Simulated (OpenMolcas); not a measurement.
# A workflow on doublet NClO+

Aim: the energy (ROHF/cc-pVTZ), then the energy (CASSCF(17,12)/cc-pVTZ), then a single-point energy (CASPT2(17,12)/cc-pVTZ), then a single-point energy, then a single-point energy (SC-NEVPT2(17,12)/cc-pVTZ), then a single-point energy, then the energy (MC-PDFT[tPBE](17,12)/cc-pVTZ) of doublet NClO+. 

Program for the calculation: OpenMolcas 26.06.

**Experimental background.**

Nitrosyl chloride is a bent triatomic molecule in which nitrogen is the central atom, bonded to oxygen and to chlorine. The properties below refer to the gas and are compiled values from reference works.

The Cl–N–O angle is 113.3° in the r0 structure, which is an effective geometry for the ground vibrational level [6]. The rotational constants of that level are A0 = 2.849 cm⁻¹, B0 = 0.191 cm⁻¹ and C0 = 0.179 cm⁻¹ [6]. Since B0 and C0 differ by only 0.012 cm⁻¹ while A0 is some fifteen times larger, the molecule is a near-prolate asymmetric top. Its total dipole moment is 1.9 D [5], and its first ionisation energy is 10.87 ± 0.01 eV [4].

The enthalpy of formation of the gas from the elements is 51.71 kJ/mol at 298.15 K [1]; a second work lists the standard value as 51.7 kJ/mol [3]. For the ideal gas at 0 K it is 12.83 ± 0.2 kcal/mol [2], or about 54 kJ/mol. The difference of about 2 kJ/mol between the two temperatures is in line with the heat contents involved, as the elements together take up slightly more heat on warming than the compound does. Zero-point motion makes the 0 K enthalpy higher, by roughly 0.7 kcal/mol, than the static energy difference between the molecule and its elements.

Sources

[1] a printed reference work, on standard thermodynamic data of inorganic substances
[2] a printed reference work, on enthalpies of formation of small gas molecules
[3] a printed reference work, on standard thermodynamic properties of inorganic substances
[4] a printed reference work, on gas-phase ionization energies and ion thermochemistry of chlorine compounds
[5] a printed reference work, on dielectric and surface properties of inorganic substances
[6] a printed reference work, on rotational constants and geometry of small molecules

The runs below aren't set against these values.

**1. The system as given**

NClO+ has 3 atoms, charge +1, and is taken as a doublet. SMILES of the parent species: `O=NCl`. The shape is that of a PBE0-D4/def2-TZVP optimisation. That shape belongs to the parent species and isn't relaxed for this state.

Bond lengths: O1–N2 1.127 Å, N2–Cl3 1.944 Å. Angles: O1–N2–Cl3 113.9°.

**2. The energy at ROHF/cc-pVTZ (run 1)**

Contents of step1.input:

```
* ClNO Hartree-Fock

&GATEWAY
  BasLib=$CurrDir
  Coord
  3
  bohr
  O      1.88987730    -0.63935104     0.97109246
  N      0.09836024    -1.13298530    -0.06772778
  Cl    -1.98823755     1.77237413    -0.90336468
  Basis=cc-pVTZ
  Group=NoSym

&SEWARD

&SCF
  UHF
  Charge=1
  Spin=2
  PrOrbitals=1 2

&RASSCF
  FileOrb=$Project.UnaOrb
  Spin=2
  Nactel=1 0 0
  Inactive=15
  Ras2=1
  OutOrbitals=Canonical
  OrbListing=Nothing
```

The basis set cc-pVTZ is read from a file made from the Basis Set Exchange's data (not shown).

Launch:

```
$ export MOLCAS_MEM=1860
$ pymolcas step1.input > step1.log
```

Output (excerpt; [...] marks lines left out):

```text
--- Start Module: gateway ---
[...]
--- Stop Module: gateway /rc=_RC_ALL_IS_WELL_ ---
[...]
      Basis functions           94
[...]
--- Start Module: scf ---
[...]
       Convergence after  31 Iterations
[...]
::    Total SCF energy                               -588.3979072894
[...]
      Total spin, S                                     0.6111164078
[...]
--- Stop Module: scf /rc=_RC_ALL_IS_WELL_ ---
[...]
--- Start Module: rasscf ---
[...]
      Number of active orbitals                  1
[...]
      Spin quantum number                      0.5
[...]
      Active orbitals                            1
[...]
      Number of CSFs                             1
[...]
      Number of root(s) required                 1
[...]
      Convergence after 36 iterations
[...]
      printout of CI-coefficients larger than  0.05 for root  1
      energy=    -588.384676
      conf/sym  1     Coeff  Weight
             1  u   1.00000 1.00000
      Natural orbitals and occupation numbers for root  1
      sym 1:   1.000000
      ************************************************************************************************************************
      *                                                    Final results                                                     *
[...]
::    RASSCF root number  1 Total energy:   -588.38467633
[...]
      Total electronic charge=   31.000000
      Total            charge=    1.000000
[...]
      Dipole Moment (debye):
      Origin of the operator (angstrom)=   -0.3089    0.2923   -0.1385
                   X=  3.4402E-01               Y= -6.7446E-01               Z=  1.1675E-01           Total=  7.6608E-01
      Center of Charge (angstrom)
[...]
--- Stop Module: rasscf /rc=_RC_ALL_IS_WELL_ ---
[...]
```


**3. The energy at CASSCF(17,12)/cc-pVTZ (run 2)**

Contents of step2.inp:

```
>>> EXPORT MOLCAS_PRINT=2
&GATEWAY
BasLib = $CurrDir
Coord
3
bohr
O      1.88987730    -0.63935104     0.97109246
N      0.09836024    -1.13298530    -0.06772778
Cl    -1.98823755     1.77237413    -0.90336468
Basis = cc-pVTZ
Group = NoSym
&SEWARD
&RASSCF
FileOrb = $CurrDir/step1.RasOrb
Spin = 2
Nactel = 17 0 0
Inactive = 7
Ras2 = 12
OrbListing = Nothing
```

The basis set cc-pVTZ is read from a file made from the Basis Set Exchange's data (not shown).

Launch:

```
$ export MOLCAS_MEM=1860
$ pymolcas step2.inp > step2.log
```

Output (excerpt; [...] marks lines left out):

```text
--- Start Module: gateway ---
[...]
--- Stop Module: gateway /rc=_RC_ALL_IS_WELL_ ---
--- Start Module: seward ---
[...]
      Basis functions           94
--- Stop Module: seward /rc=_RC_ALL_IS_WELL_ ---
[...]
--- Start Module: rasscf ---
[...]
      Number of active orbitals                 12
[...]
      Spin quantum number                      0.5
[...]
      Active orbitals                           12
[...]
      Number of CSFs                         56628
[...]
      Number of root(s) required                 1
[...]
 ###    WARNING: Large orbital rotation.                                     ###
 ###############################################################################
      Molecular orbital  19 of symmetry 1 MO space 2  weight is    0.424040
[...]
      Convergence after 11 iterations
[...]
      printout of CI-coefficients larger than  0.05 for root  1
      energy=    -588.570889
      conf/sym  111111111111     Coeff  Weight
             2  2222222u2000   0.94417 0.89145
           592  2222u22d20u0   0.05296 0.00280
           956  222u222d20u0  -0.08595 0.00739
           976  222u222u20d0  -0.05571 0.00310
          2397  2222202u2200   0.13327 0.01776
          2815  222u2d222u00   0.05027 0.00253
[...]
      Natural orbitals and occupation numbers for root  1
      sym 1:   1.996361   1.998557   1.982048   1.935258   1.968130   1.925351   1.993029   1.015201   1.995255   0.087849
               0.075176   0.027785
[...]
::    RASSCF root number  1 Total energy:   -588.57088850
[...]
      Total electronic charge=   31.000000
      Total            charge=    1.000000
[...]
      Dipole Moment (debye):
      Origin of the operator (angstrom)=   -0.3089    0.2923   -0.1385
                   X=  1.8663E+00               Y= -1.6891E+00               Z=  8.4524E-01           Total=  2.6553E+00
      Center of Charge (angstrom)
[...]
--- Stop Module: rasscf /rc=_RC_ALL_IS_WELL_ ---
[...]
```

Run time: 64 s. Hardware: 1 thread of Intel Xeon Platinum 8259CL at 2.50GHz (Skylake/Cascade Lake), shared host; peak memory 0.52 GiB.

**4. A single-point energy at CASPT2(17,12)/cc-pVTZ (run 3)**

Contents of step3.input:

```
>>> EXPORT MOLCAS_PRINT=2

&gateway
 baslib=$CurrDir
 coord
 3
 bohr
 O      1.88987730    -0.63935104     0.97109246
 N      0.09836024    -1.13298530    -0.06772778
 Cl    -1.98823755     1.77237413    -0.90336468
 basis=cc-pVTZ
 group=NoSym

&seward

&rasscf
 fileorb=$CurrDir/step2.RasOrb
 spin=2
 nactel=17 0 0
 inactive=7
 ras2=12
 orblisting=Nothing

&caspt2
 ipea=0.25
 imaginary=0.1
 frozen=7
```

The basis set cc-pVTZ is read from a file made from the Basis Set Exchange's data (not shown).

Launch:

```
$ export MOLCAS_MEM=1860
$ pymolcas step3.input > step3.log
```

Output (excerpt; [...] marks lines left out):

```text
--- Start Module: gateway ---
[...]
--- Stop Module: gateway /rc=_RC_ALL_IS_WELL_ ---
[...]
      Basis functions           94
[...]
--- Start Module: rasscf ---
[...]
      Number of active orbitals                 12
[...]
      Spin quantum number                      0.5
[...]
      Active orbitals                           12
[...]
      Number of CSFs                         56628
[...]
      Number of root(s) required                 1
[...]
      Convergence after  7 iterations
[...]
      printout of CI-coefficients larger than  0.05 for root  1
      energy=    -588.570889
      conf/sym  111111111111     Coeff  Weight
             2  2222222u2000  -0.94417 0.89145
           592  2222u22d20u0  -0.05297 0.00281
           956  222u222d20u0   0.08596 0.00739
           976  222u222u20d0   0.05572 0.00310
          2397  2222202u2200  -0.13327 0.01776
          2815  222u2d222u00  -0.05028 0.00253
[...]
      Natural orbitals and occupation numbers for root  1
      sym 1:   1.996361   1.998557   1.982047   1.935257   1.968128   1.925351   1.993030   1.015201   1.995262   0.087848
               0.075172   0.027785
[...]
::    RASSCF root number  1 Total energy:   -588.57088851
[...]
      Total electronic charge=   31.000000
      Total            charge=    1.000000
[...]
      Dipole Moment (debye):
      Origin of the operator (angstrom)=   -0.3089    0.2923   -0.1385
                   X=  1.8665E+00               Y= -1.6893E+00               Z=  8.4530E-01           Total=  2.6556E+00
      Center of Charge (angstrom)
[...]
--- Stop Module: rasscf /rc=_RC_ALL_IS_WELL_ ---
[...]
--- Start Module: caspt2 ---
[...]
 ###    WARNING: User changed nr of frozen orbitals.                         ###
 ###############################################################################
[...]
      E2 (Variational):          -0.4196179927
      Total energy:            -588.9905064977
[...]
      Reference weight:           0.89815
[...]
::    CASPT2 Root  1     Total energy:   -588.99050650
[...]
--- Stop Module: caspt2 /rc=_RC_ALL_IS_WELL_ ---
[...]
```

It took 86 s on 1 thread of Intel Xeon Platinum 8259CL at 2.50GHz (Skylake/Cascade Lake), shared host; peak memory 0.52 GiB.

(Continued in part 2 of 2.)
